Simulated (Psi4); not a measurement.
# HF/STO-3G run of SnCl4 (tin tetrachloride)

Aim: the energy change on altering one bond length of SnCl4 (tin tetrachloride) at HF/STO-3G, from 2 runs. 

Program for the calculation: Psi4 1.11.

**Experimental background.**

Photoelectron spectroscopy of the gas gives a vertical ionisation energy of 12.13 ± 0.02 eV for the 1t₁ orbital, which is a chlorine lone-pair level by symmetry, and an adiabatic value of 11.88 ± 0.05 eV [1]. The vertical energies of the deeper 2t₂ and 2a₁ orbitals are 14.29 ± 0.01 and 17.36 ± 0.05 eV [1]. The vertical values correspond to a cation held at the geometry of the neutral molecule, the adiabatic one to a relaxed cation.

Vibrational spectroscopy of the gas places the symmetric stretch ν₁ (A₁) at 369.1 cm⁻¹ and the antisymmetric stretch ν₃ (F₂) at 408.2 cm⁻¹, with the bends ν₂ (E) at 95.2 cm⁻¹ and ν₄ (F₂) at 126.1 cm⁻¹ [4]. Anharmonicity puts observed stretching fundamentals slightly below harmonic wavenumbers. The choice of chlorine isotope matters more: only chlorine moves in ν₁, so replacing all ³⁵Cl by ³⁷Cl lowers it by about 10 cm⁻¹.

Gas-phase structural work gives an Sn–Cl bond length of 2.281 Å [2], which fixes the whole geometry of the tetrahedral molecule. Vibrational averaging tends to make a measured bond length slightly longer than the equilibrium distance found by minimising the energy.

Compiled thermochemistry gives a standard enthalpy of formation from the elements of −471.5 kJ/mol [3]. This refers to the gaseous molecule and not to the liquid, the usual form of the compound at room temperature, whose enthalpy of formation is more negative.

Sources

[1] a printed reference work, on photoelectron ionization energies of small inorganic molecules
[2] a printed reference work, on bond lengths and angles of gas-phase molecules
[3] a printed reference work, on standard thermochemical data of inorganic compounds
[4] a printed reference work, on vibrational frequencies of tetrahedral halogeno compounds

This is context; the session makes no direct comparison.

## 1. The structure to begin with

SnCl4: 5 atoms, total charge 0, spin state singlet. As SMILES, `[Cl][Sn]([Cl])([Cl])[Cl]`. The coordinates come from a PBE0-D4/def2-TZVP relaxation.

Bond lengths: Cl1–Sn2 2.287 Å, Sn2–Cl3 2.287 Å, Sn2–Cl4 2.287 Å, Sn2–Cl5 2.287 Å. Angles: Cl1–Sn2–Cl3 109.5°, Cl1–Sn2–Cl4 109.5°, Cl1–Sn2–Cl5 109.5°, Cl3–Sn2–Cl4 109.5°, Cl3–Sn2–Cl5 109.5°, Cl4–Sn2–Cl5 109.5°.

## 2. Energy and forces at HF/STO-3G

cl4sn.xyz reads:

```xyz
5
Cl4Sn
Cl    -1.096620    -0.161700     2.000940
Sn    -0.000010     0.000000    -0.000030
Cl     1.898840    -1.273760     0.066050
Cl    -1.361990    -0.748170    -1.678550
Cl     0.559780     2.183620    -0.388420
```

run.py reads:

```python
import psi4

psi4.set_memory('2200 MB')
psi4.set_num_threads(1)
psi4.core.set_output_file('cl4sn.out', False)

with open('cl4sn.xyz') as f:
    atoms = ''.join(f.readlines()[2:])
molecule = psi4.geometry('0 1\n' + atoms + 'symmetry c1')

psi4.set_options({
    'basis': 'STO-3G',
    'puream': True,
    'e_convergence': 1e-09,
    'd_convergence': 1e-08,
    'scf_type': 'pk',
})

e_tot, wfn = psi4.gradient("hf", return_wfn=True)
print('gradient / Eh bohr^-1')
print(e_tot.np.round(6))
print(f'energy = {wfn.energy():.10f} Eh')
for k, v in sorted(psi4.core.scalar_variables().items()):
    print(f'{k:45s} {v:18.10f}')
```

On the command line:

```bash
$ python run.py
```

cl4sn.out:

```text
[...]
  Running in c1 symmetry.
[...]
  Nuclear repulsion = 1032.204386128039005
[...]
  Multiplicity = 1
[...]
  Nalpha       = 59
  Nbeta        = 59
[...]
    Number of basis functions: 63
[...]
   @RHF iter   1: -7781.85961070267240   -3.02060e+00   5.30417e-03 ADIIS/DIIS
[...]
   @RHF iter   8: -7781.91777979555627   -1.45519e-11   5.96462e-10 DIIS
[...]
    Orbital Energies [Eh]
    ---------------------
    Doubly Occupied:
       1A   -1030.111568     2A   -153.740605     3A   -145.570365
       4A   -145.570365     5A   -145.570365     6A   -103.691699
       7A   -103.691688     8A   -103.691682     9A   -103.691677
      10A    -29.814698    11A    -26.796684    12A    -26.796684
      13A    -26.796684    14A    -18.399172    15A    -18.399172
      16A    -18.398949    17A    -18.398949    18A    -18.398949
      19A    -10.383497    20A    -10.383085    21A    -10.383076
      22A    -10.383071    23A     -7.826983    24A     -7.826563
      25A     -7.826554    26A     -7.826549    27A     -7.821558
      28A     -7.821556    29A     -7.821552    30A     -7.821464
      31A     -7.821462    32A     -7.821457    33A     -7.821380
      34A     -7.821380    35A     -5.020529    36A     -3.772721
[...]
  @RHF Final Energy: -7781.91777979555627
   => Energetics <=
    Nuclear Repulsion Energy =           1032.2043861280390047
    One-Electron Energy =              -12819.2591468753089430
    Two-Electron Energy =                4005.1369809517127578
    Total Energy =                      -7781.9177797955562710
[...]
 Multipole Moments:
 ------------------------------------------------------------------------------------
     Multipole            Electronic (a.u.)      Nuclear  (a.u.)        Total (a.u.)
 ------------------------------------------------------------------------------------
 L = 1.  Multiply by 2.5417464519 to convert [e a0] to [Debye]
 Dipole X            :         -0.0001550            0.0001054           -0.0000496
 Dipole Y            :          0.0000317           -0.0000211            0.0000107
 Dipole Z            :         -0.0004334            0.0002952           -0.0001382
 Magnitude           :                                                    0.0001472
[...]
  -Total Gradient:
     Atom            X                  Y                   Z
    ------   -----------------  -----------------  -----------------
       1        0.000813176176     0.000119766499    -0.001483390233
       2       -0.000008774377    -0.000002287583    -0.000027937060
       3       -0.001416182840     0.000949940996    -0.000049112329
       4        0.001029944715     0.000565221181     0.001269545568
       5       -0.000418163656    -0.001632641080     0.000290894053
[...]
```

The script printed:

```text
gradient / Eh bohr^-1
[[ 8.130e-04  1.200e-04 -1.483e-03]
 [-9.000e-06 -2.000e-06 -2.800e-05]
 [-1.416e-03  9.500e-04 -4.900e-05]
 [ 1.030e-03  5.650e-04  1.270e-03]
 [-4.180e-04 -1.633e-03  2.910e-04]]
energy = -7781.9177797956 Eh
CURRENT ENERGY                                  -7781.9177797956
CURRENT REFERENCE ENERGY                        -7781.9177797956
DD SOLVATION ENERGY                                 0.0000000000
HF KINETIC ENERGY                                7748.2209617373
HF POTENTIAL ENERGY                            -15530.1387415328
HF TOTAL ENERGY                                 -7781.9177797956
HF VIRIAL RATIO                                     2.0043489748
NUCLEAR REPULSION ENERGY                         1032.2043861280
ONE-ELECTRON ENERGY                            -12819.2591468753
PCM POLARIZATION ENERGY                             0.0000000000
PE ENERGY                                           0.0000000000
SCF ITERATION ENERGY                            -7781.9177797956
SCF ITERATIONS                                      8.0000000000
SCF TOTAL ENERGY                                -7781.9177797956
TWO-ELECTRON ENERGY                              4005.1369809517
```

Wall time 5.1 s (1 thread of AMD EPYC 7R43 (Zen 3), shared host); peak memory 0.2 GiB.

## 3. The distorted shape: the energy at HF/STO-3G

cl4sn.json reads:

```json
{
  "schema_name": "qcschema_input",
  "schema_version": 1,
  "molecule": {
    "schema_name": "qcschema_molecule",
    "schema_version": 2,
    "symbols": ["Cl", "Sn", "Cl", "Cl", "Cl"],
    "geometry": [-0.78541931, 0.40135326, 5.36720959, 1.28687326, 0.70692198, 1.5859243, 4.87517971, -1.70013557, 1.71079741, -2.57378808, -1.41383639, -3.17199979, 2.34472304, 4.83336574, 0.85197357],
    "molecular_charge": 0,
    "molecular_multiplicity": 1,
    "fix_symmetry": "c1",
    "fix_com": true,
    "fix_orientation": true
  },
  "driver": "energy",
  "model": {
    "method": "hf",
    "basis": "STO-3G"
  },
  "keywords": {
    "puream": true,
    "e_convergence": 1e-09,
    "d_convergence": 1e-08,
    "scf_type": "pk",
    "scf_properties": ["DIPOLE", "LOWDIN_CHARGES", "MAYER_INDICES"]
  }
}
```

On the command line:

```bash
$ psi4 --qcschema cl4sn.json -n 1 --memory 2200MB
```

stdout:

```text
[...]
  Running in c1 symmetry.
[...]
  Nuclear repulsion =  941.123623273758767
[...]
  Multiplicity = 1
[...]
  Nalpha       = 59
  Nbeta        = 59
[...]
    Number of basis functions: 63
[...]
   @RHF iter   1: -7781.64321759330869   -3.27077e+00   5.49468e-03 ADIIS/DIIS
[...]
   @RHF iter   9: -7781.75077123093706   -5.45697e-12   4.99823e-09 DIIS
[...]
    Orbital Energies [Eh]
    ---------------------
    Doubly Occupied:
       1A   -1030.119533     2A   -153.748996     3A   -145.579060
       4A   -145.578583     5A   -145.578583     6A   -103.719528
       7A   -103.719522     8A   -103.719517     9A   -103.556080
      10A    -29.823454    11A    -26.806313    12A    -26.805337
      13A    -26.805337    14A    -18.408696    15A    -18.408423
      16A    -18.408423    17A    -18.407395    18A    -18.407395
      19A    -10.409553    20A    -10.409246    21A    -10.409241
      22A    -10.255443    23A     -7.853056    24A     -7.852745
      25A     -7.852740    26A     -7.847730    27A     -7.847641
      28A     -7.847638    29A     -7.847538    30A     -7.847535
      31A     -7.847532    32A     -7.698582    33A     -7.694647
      34A     -7.694647    35A     -5.029604    36A     -3.781999
[...]
  @RHF Final Energy: -7781.75077123093706
   => Energetics <=
    Nuclear Repulsion Energy =            941.1236232737587670
    One-Electron Energy =              -12637.4905462292517768
    Two-Electron Energy =                3914.6161517245554933
    Total Energy =                      -7781.7507712309370618
[...]
 Multipole Moments:
 ------------------------------------------------------------------------------------
     Multipole            Electronic (a.u.)      Nuclear  (a.u.)        Total (a.u.)
 ------------------------------------------------------------------------------------
 L = 1.  Multiply by 2.5417464519 to convert [e a0] to [Debye]
 Dipole X            :       -129.2359230          129.9754841            0.7395611
 Dipole Y            :        -70.9925091           71.3987987            0.4062896
 Dipole Z            :       -159.2705139          160.1818883            0.9113744
 Magnitude           :                                                    1.2420246
[...]
```

The result, in JSON:

```text
{
 "driver": "energy",
 "model": {
  "method": "hf",
  "basis": "STO-3G"
 },
 "success": true,
 "return_result": -7781.750771230937,
 "properties": {
  "calcinfo_nbasis": 63,
  "calcinfo_nmo": 63,
  "calcinfo_nalpha": 59,
  "calcinfo_nbeta": 59,
  "calcinfo_natom": 5,
  "nuclear_repulsion_energy": 941.1236232737588,
  "return_energy": -7781.750771230937,
  "scf_one_electron_energy": -12637.490546229252,
  "scf_two_electron_energy": 3914.6161517245555,
  "scf_dipole_moment": [0.7395611084556322, 0.4062895526972454, 0.9113743811534789],
  "scf_total_energy": -7781.750771230937,
  "scf_iterations": 9
 }
}
```

Run time: 2.2 s. Hardware: 1 thread of AMD EPYC 7R43 (Zen 3), shared host; peak memory 0.21 GiB.

## 4. What came out

At HF/STO-3G:

| quantity | value |
| --- | --- |
| first shape: total energy | -7781.91778 Eh |
| first shape: dipole moment | 0.00 D |
| first shape: HOMO energy | -11.56 eV |
| first shape: LUMO energy | 4.34 eV |
| first shape: HOMO–LUMO gap | 15.90 eV |
| first shape: largest force on an atom | 0.089 eV/Å |
| distorted shape: total energy | -7781.75077 Eh |
| distorted shape: dipole moment | 3.16 D |
| distorted shape: HOMO energy | -8.20 eV |
| distorted shape: LUMO energy | -0.47 eV |
| distorted shape: HOMO–LUMO gap | 7.73 eV |
| energy change with the Sn2–Cl4 bond stretched from 2.287 to 3.431 Å | 4.545 eV |

With the Sn2–Cl4 bond stretched from 2.287 to 3.431 Å the energy rises by 4.54 eV (105 kcal/mol). The first shape isn't relaxed at this level, so the change isn't measured from a minimum. A restricted reference can't describe the breaking bond well at this length. The minimal basis adds a large error of its own. Relativity is left out (first shape) although the molecule holds a heavy atom. Relativity is left out (distorted shape) although the molecule holds a heavy atom.
